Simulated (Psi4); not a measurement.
# Cl2 (chlorine): SCS-OMP2/cc-pVDZ (fitted SCF)

What is the energy change on altering one bond length of Cl2 (chlorine) at SCS-OMP2/cc-pVDZ (fitted SCF)? 

The results are computed with Psi4 1.11.

3 further runs of the same task are left out: 1 that didn't finish, 2 set aside as unsound or not needed.

**Experimental background.**

Molecular chlorine, $\mathrm{Cl_2}$: measured properties

Chlorine is a diatomic gas under ordinary conditions. The values below are compiled ones from reference works and describe the gaseous molecule.

Spectroscopy gives an equilibrium bond length of $0.1989\ \mathrm{nm}$ [7]. Another compilation has $1.99\ \text{Å}$ [2], and an old value from band spectra is $1.98\ \text{Å}$ [8]. The harmonic constant of the stretching vibration is listed as $559.7\ \mathrm{cm^{-1}}$ [2]. An older spectroscopic value of $564.9\ \mathrm{cm^{-1}}$ [7] is doubtful, since it lies above the usual harmonic constant of about $560\ \mathrm{cm^{-1}}$, and the observed fundamental is lower still.

The spectroscopic dissociation energy $D_0$ is $2.481\ \mathrm{eV}$ [7]. The bond dissociation energy at $298\ \mathrm{K}$, from thermochemical data, is $58.2\ \mathrm{kcal/mol}$ [5], or about $2.5\ \mathrm{eV}$; the same figure is also tabulated simply as the bond energy [6]. The value at $298\ \mathrm{K}$ is expected to exceed $D_0$ by about $0.04\ \mathrm{eV}$, because it includes the thermal enthalpy of the atoms and the molecule. A static calculation without spin-orbit coupling should give a well deeper than $D_0$ by roughly $0.1\ \mathrm{eV}$, about one third of it from zero-point energy and the rest from the spin-orbit lowering of the two free atoms.

The first ionization energy is given as $11.48 \pm 0.01\ \mathrm{eV}$ [1] and as $11.50\ \mathrm{eV}$ [2]. For the electron affinity there are two older values, $2.44\ \mathrm{eV}$ [13] and $2.5\ \mathrm{eV}$ [12]. Both are close to the accepted adiabatic affinity of about $2.4\ \mathrm{eV}$; the vertical affinity is much smaller, as the bond lengthens considerably in the anion.

The mean polarizability volume is $4.50\ \text{Å}^3$ from molar refraction [11]. Other compiled values are $4.6 \times 10^{-30}\ \mathrm{m^3}$ [10] and an older $46.1 \times 10^{-25}\ \mathrm{cm^3}$ [9], which agree with each other at about $4.6\ \text{Å}^3$.

The molar heat capacity of the gas at constant pressure is $34.13\ \mathrm{J\,K^{-1}\,mol^{-1}}$ at $288.15\ \mathrm{K}$ and $1\ \mathrm{atm}$ [4]. At constant volume it is $6.01\ \mathrm{cal\,K^{-1}\,mol^{-1}}$ at room temperature [3], slightly below the usual value of roughly $6.1$ in the same unit.

Sources

[1] a printed reference work, on ionization potentials of molecular species
[2] a printed reference work, on atomic polarizabilities and spectroscopic constants of diatomic molecules
[3] a printed reference work, on kinetic theory and specific heats of gases
[4] a printed reference work, on heat capacities of gases and energy equipartition
[5] a printed reference work, on bond dissociation energies of gaseous molecules
[6] a printed reference work, on lone pairs, electronegativity and diatomic bond energies
[7] a printed reference work, on molecular spectroscopy data for small molecules
[8] a printed reference work, on interatomic potentials and constants of diatomic molecules
[9] a printed reference work, on high-pressure gas chromatography with supercritical mobile phases
[10] a printed reference work, on induced dipole interactions and molecular polarizabilities
[11] a printed reference work, on dipole moments and polarizabilities of small molecules
[12] a printed reference work, on ionization and excitation processes in gas plasmas
[13] a printed reference work, on molecular dipole moments, polarizabilities and electron affinities

This is context; the session makes no direct comparison.

### Step 1. The structure to begin with

Cl2: 2 atoms, total charge 0, spin state singlet. SMILES: `ClCl`. The coordinates come from a GFN2-xTB relaxation.

Bond lengths: Cl1–Cl2 2.016 Å.

### Step 2. The energy at SCS-OMP2/cc-pVDZ (fitted SCF)

calc.py

```python
import psi4

psi4.set_memory(1600000000)
psi4.set_num_threads(1)
psi4.set_output_file('psi4.out', False)

geom = psi4.geometry("""
0 1
Cl     0.859850    -0.286310     0.440860
Cl    -0.859850     0.286310    -0.440860
units angstrom
symmetry c1
no_reorient
no_com
""")

options = {'mp2_type': 'conv'}
psi4.set_options(options)

energy_value, wavefunction = psi4.energy("scs-omp2/cc-pVDZ", return_wfn=True)
print(f'scs-omp2/cc-pVDZ energy: {energy_value:.10f} Eh')
for k, v in sorted(psi4.core.scalar_variables().items()):
    print(f'{k:45s} {v:18.10f}')
```

Started as:

```bash
python calc.py
```

psi4.out:

```text
[...]
  Running in c1 symmetry.
[...]
  Nuclear repulsion =   75.873834115185872
[...]
  Multiplicity = 1
[...]
  Nalpha       = 17
  Nbeta        = 17
[...]
    Number of basis functions: 36
[...]
   @RHF iter   1:  -918.94809682580922   -1.69020e-01   4.02048e-03 DIIS/ADIIS
[...]
   @RHF iter   8:  -918.96095267795772   -3.52429e-12   6.41686e-09 DIIS
[...]
    Orbital Energies [Eh]
    ---------------------
    Doubly Occupied:
       1A   -104.895168     2A   -104.895167     3A    -10.619440
       4A    -10.619336     5A     -8.087531     6A     -8.087324
       7A     -8.082117     8A     -8.082117     9A     -8.082109
      10A     -8.082109    11A     -1.215826    12A     -1.020011
      13A     -0.591881    14A     -0.566208    15A     -0.566208
      16A     -0.447628    17A     -0.447628
[...]
  @RHF Final Energy:  -918.96095267795772
   => Energetics <=
    Nuclear Repulsion Energy =             75.8738341151858720
    One-Electron Energy =               -1420.8939636770480774
    Two-Electron Energy =                 426.0591768839044562
    Total Energy =                       -918.9609526779577209
[...]
 Multipole Moments:
 ------------------------------------------------------------------------------------
     Multipole            Electronic (a.u.)      Nuclear  (a.u.)        Total (a.u.)
 ------------------------------------------------------------------------------------
 L = 1.  Multiply by 2.5417464519 to convert [e a0] to [Debye]
 Dipole X            :          0.0000000            0.0000000            0.0000000
 Dipole Y            :         -0.0000000            0.0000000           -0.0000000
 Dipole Z            :          0.0000000            0.0000000            0.0000000
 Magnitude           :                                                    0.0000000
[...]
	SCS-MP2 Total Energy (a.u.)        :  -919.23558689011747
	SOS-MP2 Total Energy (a.u.)        :  -919.23146882156607
[...]
	MP2 Total Energy (a.u.)            :  -919.24572735397589
[...]
	SCS-OMP2 Total Energy (a.u.)       :  -919.23722659383361
	SOS-OMP2 Total Energy (a.u.)       :  -919.21189663623909
[...]
	OMP2 Total Energy (a.u.)           :  -919.24572720364461
[...]
```

Wall time 4.5 s (1 thread of Intel Xeon Platinum 8488C (Sapphire Rapids), shared host); peak memory 0.27 GiB.

### Step 3. The distorted shape, same level

job.in

```
memory 1600 mb

molecule {
  0 1
  Cl     1.547767    -0.515370     0.793567
  Cl    -0.859850     0.286310    -0.440860
  units angstrom
  symmetry c1
  no_reorient
  no_com
}

set mp2_type conv

energy("scs-omp2/cc-pVDZ")
```

Started as:

```bash
psi4 -n 1 job.in job.out
```

job.out:

```text
[...]
  Running in c1 symmetry.
[...]
  Nuclear repulsion =   54.194764423639228
[...]
  Multiplicity = 1
[...]
  Nalpha       = 17
  Nbeta        = 17
[...]
    Number of basis functions: 36
[...]
   @RHF iter   1:  -918.85902823656977   -5.92261e-01   2.29033e-03 DIIS/ADIIS
[...]
   @RHF iter   8:  -918.86515081418793   -5.79803e-12   5.83284e-09 DIIS
[...]
    Orbital Energies [Eh]
    ---------------------
    Doubly Occupied:
       1A   -104.922840     2A   -104.922840     3A    -10.638922
       4A    -10.638904     5A     -8.106532     6A     -8.106524
       7A     -8.101820     8A     -8.101820     9A     -8.101819
      10A     -8.101819    11A     -1.110041    12A     -1.071753
      13A     -0.517534    14A     -0.517534    15A     -0.492646
      16A     -0.492646    17A     -0.467712
[...]
  @RHF Final Energy:  -918.86515081418793
   => Energetics <=
    Nuclear Repulsion Energy =             54.1947644236392279
    One-Electron Energy =               -1377.2924204903979444
    Two-Electron Energy =                 404.2325052525706610
    Total Energy =                       -918.8651508141879276
[...]
 Multipole Moments:
 ------------------------------------------------------------------------------------
     Multipole            Electronic (a.u.)      Nuclear  (a.u.)        Total (a.u.)
 ------------------------------------------------------------------------------------
 L = 1.  Multiply by 2.5417464519 to convert [e a0] to [Debye]
 Dipole X            :        -22.0995704           22.0995704           -0.0000000
 Dipole Y            :          7.3586313           -7.3586313            0.0000000
 Dipole Z            :        -11.3308338           11.3308338           -0.0000000
 Magnitude           :                                                    0.0000000
[...]
	SCS-MP2 Total Energy (a.u.)        :  -919.17170998484721
	SOS-MP2 Total Energy (a.u.)        :  -919.17071903944259
[...]
	MP2 Total Energy (a.u.)            :  -919.17981421630657
[...]
	SCS-OMP2 Total Energy (a.u.)       :  -919.17855656695292
	SOS-OMP2 Total Energy (a.u.)       :  -919.15331684317039
[...]
	OMP2 Total Energy (a.u.)           :  -919.17981390039154
[...]
```

It took 5.1 s on 1 thread of Intel Xeon Platinum 8488C (Sapphire Rapids), shared host; peak memory 0.27 GiB.

### Step 4. Summary of results

Level: SCS-OMP2/cc-pVDZ (fitted SCF).

| quantity | value |
| --- | --- |
| first shape: total energy | -919.23723 Eh |
| first shape: HOMO energy (Hartree–Fock orbitals) | -12.18 eV |
| first shape: LUMO energy (Hartree–Fock orbitals) | 0.86 eV |
| first shape: HOMO–LUMO gap (Hartree–Fock orbitals) | 13.04 eV |
| first shape: correlation energy | -276.3 mEh |
| distorted shape: total energy | -919.17856 Eh |
| distorted shape: HOMO energy (Hartree–Fock orbitals) | -12.73 eV |
| distorted shape: LUMO energy (Hartree–Fock orbitals) | -3.96 eV |
| distorted shape: HOMO–LUMO gap (Hartree–Fock orbitals) | 8.76 eV |
| distorted shape: correlation energy | -313.4 mEh |
| energy change with the Cl1–Cl2 bond stretched from 2.016 to 2.822 Å | 1.596 eV |

In words: With the Cl1–Cl2 bond stretched from 2.016 to 2.822 Å the energy rises by 1.60 eV (154 kJ/mol). The first shape isn't relaxed at this level, so the change isn't measured from a minimum. A restricted reference can't describe the breaking bond well at this length.
